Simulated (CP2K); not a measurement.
**HF/STO-3G run of C2F4 (tetrafluoroethylene)**

What is the vertical singlet–triplet gap of C2F4 (tetrafluoroethylene) at HF/STO-3G? 

The calculation is run with CP2K 2026.2.

1 further run of the same task is left out (set aside as unsound or not needed).

**What is known from experiment.**

Tetrafluoroethylene, C₂F₄: measured energies and geometry of the free molecule

These values for gaseous C₂F₄ come from reference works. Dissociative photoionization gives 0 K onsets of 13.717 ± 0.007 eV for CF₃⁺ + CF, 13.740 ± 0.01 eV for CF⁺ + CF₃ and 14.16 ± 0.04 eV for CF₂⁺ + CF₂ [1]. The first two channels differ only in which fragment carries the charge, so their separation of 0.023 eV is the difference between the ionization energies of CF and CF₃. The 0 K onset for CF⁺ + CF₂ + F is 17.39 ± 0.06 eV [1]. It lies 3.65 eV above that for CF⁺ + CF₃, which corresponds to the energy needed to remove F from CF₃. Loss of F from excited states, giving C₂F₃⁺, sets in at 15.88 ± 0.03 eV [1]; this onset is better taken as an upper limit to the ground-state reaction energy than as that energy itself.

The first ionization potential is 10.12 eV [2], close to the well-known adiabatic value. A vertical energy calculated at the neutral geometry lies higher, because the C=C bond lengthens on ionization.

The C–F bond length from gas electron diffraction is 1.319 Å [5]. The F–C–F angle is given as 112.4° [4] and as 114° [3]; the latter is an older, rounded value, and the former is preferred.

The compiled formation enthalpies are doubtful. They are −155.5 kcal/mol at 298.15 K and −154.68 kcal/mol at 0 K [7], and −650.6 kJ/mol [6], which is the 298.15 K value in other units and not independent support. All are old and not negative enough: the usual room-temperature value is now about −675 kJ/mol.

Sources

[1] a printed reference work, on dissociative photoionization thermochemistry of fluorinated ethenes
[2] a printed reference work, on ionization potentials of molecular species
[3] a printed reference work, on bond angles and electron pair repulsion in molecules
[4] a printed reference work, on molecular geometry and bond angles from electron pair domains
[5] a printed reference work, on gas-phase molecular structures of organic and organometallic molecules
[6] a printed reference work, on thermochemistry of gases and solids in plasma processing
[7] a printed reference work, on thermochemical properties of small carbon compounds

The runs below aren't set against these values.

## 1. The molecule

C2F4: 6 atoms, total charge 0, spin state singlet. SMILES: `FC(F)=C(F)F`. The coordinates come from a PBE0-D4/def2-TZVP relaxation.

Bond lengths: F1–C2 1.310 Å, C2–F3 1.310 Å, C2–C4 1.320 Å, C4–F5 1.310 Å, C4–F6 1.310 Å. Angles: F1–C2–F3 113.3°, F1–C2–C4 123.4°, F3–C2–C4 123.4°, C2–C4–F5 123.4°, C2–C4–F6 123.4°, F5–C4–F6 113.3°.

## 2. A single-point energy at HF/STO-3G

The input, gas.inp:

```
&GLOBAL
  PROJECT gas
  RUN_TYPE ENERGY
  PRINT_LEVEL MEDIUM
&END GLOBAL
&FORCE_EVAL
  METHOD QUICKSTEP
  &DFT
    BASIS_SET_FILE_NAME ./sto_3g.basis
    POTENTIAL_FILE_NAME POTENTIAL
    CHARGE 0
    MULTIPLICITY 1
    &QS
      METHOD GAPW
      EPS_DEFAULT 1.0E-10
    &END QS
    ! real-space grids
    &MGRID
      CUTOFF 280
      REL_CUTOFF 50
      NGRIDS 4
    &END MGRID
    &POISSON
      PERIODIC NONE
      POISSON_SOLVER MULTIPOLE
    &END POISSON
    &SCF
      SCF_GUESS ATOMIC
      EPS_SCF 1.0E-07
      MAX_SCF 80
      ADDED_MOS 5
      &DIAGONALIZATION
        ALGORITHM STANDARD
      &END DIAGONALIZATION
      &MIXING
        METHOD DIRECT_P_MIXING
        ALPHA 0.4
      &END MIXING
    &END SCF
    ! functional
    &XC
      &XC_FUNCTIONAL NONE
      &END XC_FUNCTIONAL
      &HF
        FRACTION 1
        &SCREENING
          EPS_SCHWARZ 1.0E-10
          SCREEN_ON_INITIAL_P F
        &END SCREENING
        &INTERACTION_POTENTIAL
          POTENTIAL_TYPE COULOMB
        &END INTERACTION_POTENTIAL
        &MEMORY
          MAX_MEMORY 1050
        &END MEMORY
      &END HF
    &END XC
    &PRINT
      &MOMENTS
        PERIODIC F
        REFERENCE COM
        MAX_MOMENT 1
      &END MOMENTS
      &MO ON
        ENERGIES T
        OCCUPATION_NUMBERS T
        NDIGITS 6
        &EACH
          QS_SCF 0
        &END EACH
        ADD_LAST NUMERIC
      &END MO
      &LOWDIN ON
      &END LOWDIN
      &HIRSHFELD OFF
      &END HIRSHFELD
    &END PRINT
  &END DFT
  &SUBSYS
    ! vacuum box
    &CELL
      ABC [angstrom] 9.3 10 8.7
      PERIODIC NONE
    &END CELL
    &COORD
      F      1.169200    -1.134500    -0.708000
      C      0.202500    -0.640200     0.025700
      F     -0.337500    -1.520600     0.832300
      C     -0.188400     0.618800    -0.041100
      F      0.351500     1.499300    -0.847600
      F     -1.155200     1.113100     0.692600
    &END COORD
    &TOPOLOGY
      &CENTER_COORDINATES
      &END CENTER_COORDINATES
    &END TOPOLOGY
    &KIND F
      BASIS_SET STO-3G
      POTENTIAL ALL
      LEBEDEV_GRID 194
      RADIAL_GRID 100
    &END KIND
    &KIND C
      BASIS_SET STO-3G
      POTENTIAL ALL
      LEBEDEV_GRID 194
      RADIAL_GRID 100
    &END KIND
  &END SUBSYS
&END FORCE_EVAL
```

The run is started by

```bash
OMP_NUM_THREADS=1 cp2k.psmp -i gas.inp > gas.out 2>&1
```

Output:

```text
CP2K| version string:                                       CP2K version 2026.2
[...]
 GLOBAL| Method name                                                        CP2K
[...]
 GLOBAL| Run type                                                         ENERGY
[...]
 DFT| Spin restricted Kohn-Sham (RKS) calculation                            RKS
 DFT| Multiplicity                                                             1
[...]
 DFT| Charge                                                                   0
[...]
 QS| Method:                                                                GAPW
[...]
 QS| Density cutoff [a.u.]:                                                140.0
[...]
 QS| Relative density cutoff [a.u.]:                                        25.0
[...]
                             - Atoms:                                          6
[...]
                             - Spherical basis functions:                     30
[...]
 Number of electrons:                                                         48
[...]
     1 P_Mix/Diag. 0.40E+00    0.5     1.34520253      -467.1621546875 -4.67E+02
[...]
    15 DIIS/Diag.  0.26E-07    0.2     0.00000001      -466.8967151403  5.68E-14
  *** SCF run converged in    15 steps ***
[...]
  Overlap energy of the core charge distribution:               0.00000632377293
  Self energy of the core charge distribution:               -476.47905197729517
  Core Hamiltonian energy:                                    -28.89463456209941
  Hartree energy:                                              71.51390967839551
  Exchange-correlation energy:                                  0.00000000000000
  Hartree-Fock Exchange energy:                               -51.29447690645502
[...]
                     Mulliken Population Analysis
 #  Atom  Element  Kind  Atomic population                           Net charge
       1     F        1          9.123418                             -0.123418
       2     C        2          5.753109                              0.246891
       3     F        1          9.123464                             -0.123464
       4     C        2          5.753122                              0.246878
       5     F        1          9.123466                             -0.123466
       6     F        1          9.123421                             -0.123421
 # Total charge                             48.000000                  0.000000
[...]
  Dipole moment [Debye]
    X=  0.2553758E-03 Y= -0.1732523E-03 Z= -0.1504123E-03  Total=      0.0003433
 ENERGY| Total FORCE_EVAL ( QS ) energy [hartree]           -466.896715140290667
[...]
```

Wall time 4.5 s (1 thread of Arm Neoverse V1, shared host); peak memory 0.44 GiB.

## 3. The triplet, same level

The input, gas.inp:

```
&GLOBAL
   PROJECT_NAME gas
   RUN_TYPE ENERGY
   PRINT_LEVEL MEDIUM
&END
&FORCE_EVAL
   METHOD QUICKSTEP
   &DFT
      BASIS_SET_FILE_NAME ./sto_3g.basis
      POTENTIAL_FILE_NAME POTENTIAL
      CHARGE 0
      MULTIPLICITY 3
      SPIN_POLARIZED T
      &QS
         METHOD GAPW
         EPS_DEFAULT 1.0E-10
      &END
      &MGRID
         CUTOFF 280
         REL_CUTOFF 50
         NGRIDS 4
      &END
      &POISSON
         PERIODIC NONE
         POISSON_SOLVER MULTIPOLE
      &END
      &SCF
         SCF_GUESS ATOMIC
         EPS_SCF 1.0E-06
         MAX_SCF 30
         &OT ON
            MINIMIZER DIIS
            PRECONDITIONER FULL_SINGLE_INVERSE
         &END
         &OUTER_SCF
            EPS_SCF 1.0E-06
            MAX_SCF 5
         &END
      &END
      &XC
         &XC_FUNCTIONAL NONE
         &END
         &HF
            FRACTION 1
            &SCREENING
               EPS_SCHWARZ 1.0E-10
               SCREEN_ON_INITIAL_P F
            &END
            &INTERACTION_POTENTIAL
               POTENTIAL_TYPE COULOMB
            &END
            &MEMORY
               MAX_MEMORY 1050
            &END
         &END
      &END
      &PRINT
         &MOMENTS
            PERIODIC F
            REFERENCE COM
            MAX_MOMENT 1
         &END
         &MO_CUBES
            NLUMO 3
            NHOMO -1
            WRITE_CUBE F
         &END
         &LOWDIN ON
         &END
         &HIRSHFELD OFF
         &END
         &MO_MOLDEN ON
            NDIGITS 8
            NLUMO 3
         &END
      &END
   &END
   &SUBSYS
      &CELL
         ABC [angstrom] 9.3 10 8.7
         PERIODIC NONE
      &END
      &COORD
         UNIT bohr
         F      2.2094678    -2.1438943    -1.3379261
         C      0.3826695    -1.2098027     0.0485660
         F     -0.6377826    -2.8735175     1.5728191
         C     -0.3560244     1.1693625    -0.0776677
         F      0.6642387     2.8332664    -1.6017319
         F     -2.1830116     2.1034541     1.3088243
      &END
      &TOPOLOGY
         &CENTER_COORDINATES
         &END
      &END
      &KIND F
         BASIS_SET STO-3G
         POTENTIAL ALL
         LEBEDEV_GRID 194
         RADIAL_GRID 100
      &END
      &KIND C
         BASIS_SET STO-3G
         POTENTIAL ALL
         LEBEDEV_GRID 194
         RADIAL_GRID 100
      &END
   &END
&END
```

The run is started by

```bash
OMP_NUM_THREADS=1 cp2k.psmp -i gas.inp -o gas.out
```

Output:

```text
CP2K| version string:                                       CP2K version 2026.2
[...]
 GLOBAL| Method name                                                        CP2K
[...]
 GLOBAL| Run type                                                         ENERGY
[...]
 DFT| Spin unrestricted (spin-polarized) Kohn-Sham calculation               UKS
 DFT| Multiplicity                                                             3
[...]
 DFT| Charge                                                                   0
[...]
 QS| Method:                                                                GAPW
[...]
 QS| Density cutoff [a.u.]:                                                140.0
[...]
 QS| Relative density cutoff [a.u.]:                                        25.0
[...]
                             - Atoms:                                          6
[...]
                             - Spherical basis functions:                     30
[...]
 Number of electrons:                                                         25
[...]
     1 OT DIIS     0.80E-01    0.6     0.45981039      -435.5166090514 -4.36E+02
[...]
    13 OT DIIS     0.80E-01    0.4     0.00000097      -466.7607303013 -2.12E-10
  *** SCF run converged in    13 steps ***
[...]
  Overlap energy of the core charge distribution:               0.00000632377396
  Self energy of the core charge distribution:               -476.47905197729517
  Core Hamiltonian energy:                                    -28.51988642878171
  Hartree energy:                                              71.33152211707880
  Exchange-correlation energy:                                  0.00000000000000
  Hartree-Fock Exchange energy:                               -51.39966963807517
[...]
                     Mulliken Population Analysis
 #  Atom  Element  Kind  Atomic population (alpha,beta) Net charge  Spin moment
       1     F        1         4.576138     4.539089    -0.115227     0.037050
       2     C        2         3.347722     2.421775     0.230503     0.925948
       3     F        1         4.576132     4.539134    -0.115266     0.036999
       4     C        2         3.347745     2.421765     0.230490     0.925979
       5     F        1         4.576142     4.539123    -0.115264     0.037019
       6     F        1         4.576120     4.539115    -0.115235     0.037005
 # Total charge and spin       25.000000    23.000000    -0.000000     2.000000
[...]
  Dipole moment [Debye]
    X=  0.2555984E-03 Y= -0.1688812E-03 Z= -0.2003035E-03  Total=      0.0003660
[...]
 HOMO - LUMO gap [eV] :   16.935442
 ENERGY| Total FORCE_EVAL ( QS ) energy [hartree]           -466.760730301268040
[...]
```

Run time: 39 s. Hardware: 1 thread of Arm Neoverse V1, shared host; peak memory 0.47 GiB.

## 4. What came out

Level: HF/STO-3G.

```
                                        quantity          value
                           singlet: total energy  -466.89672 Eh
                          singlet: dipole moment         0.00 D
                            singlet: HOMO energy       -7.34 eV
                            singlet: LUMO energy        8.35 eV
                          singlet: HOMO–LUMO gap       15.70 eV
                           triplet: total energy  -466.76073 Eh
                          triplet: dipole moment         0.00 D
     triplet: HOMO energy (highest over α and β)       -4.08 eV
      triplet: LUMO energy (lowest over α and β)        4.41 eV
                                   triplet: ⟨S²⟩          2.015
vertical energy of the triplet above the singlet       3.700 eV
```

What this shows: At this shape the triplet lies 3.70 eV (85 kcal/mol) above the singlet. In a minimal basis such a difference can be off by several eV, whatever the method.
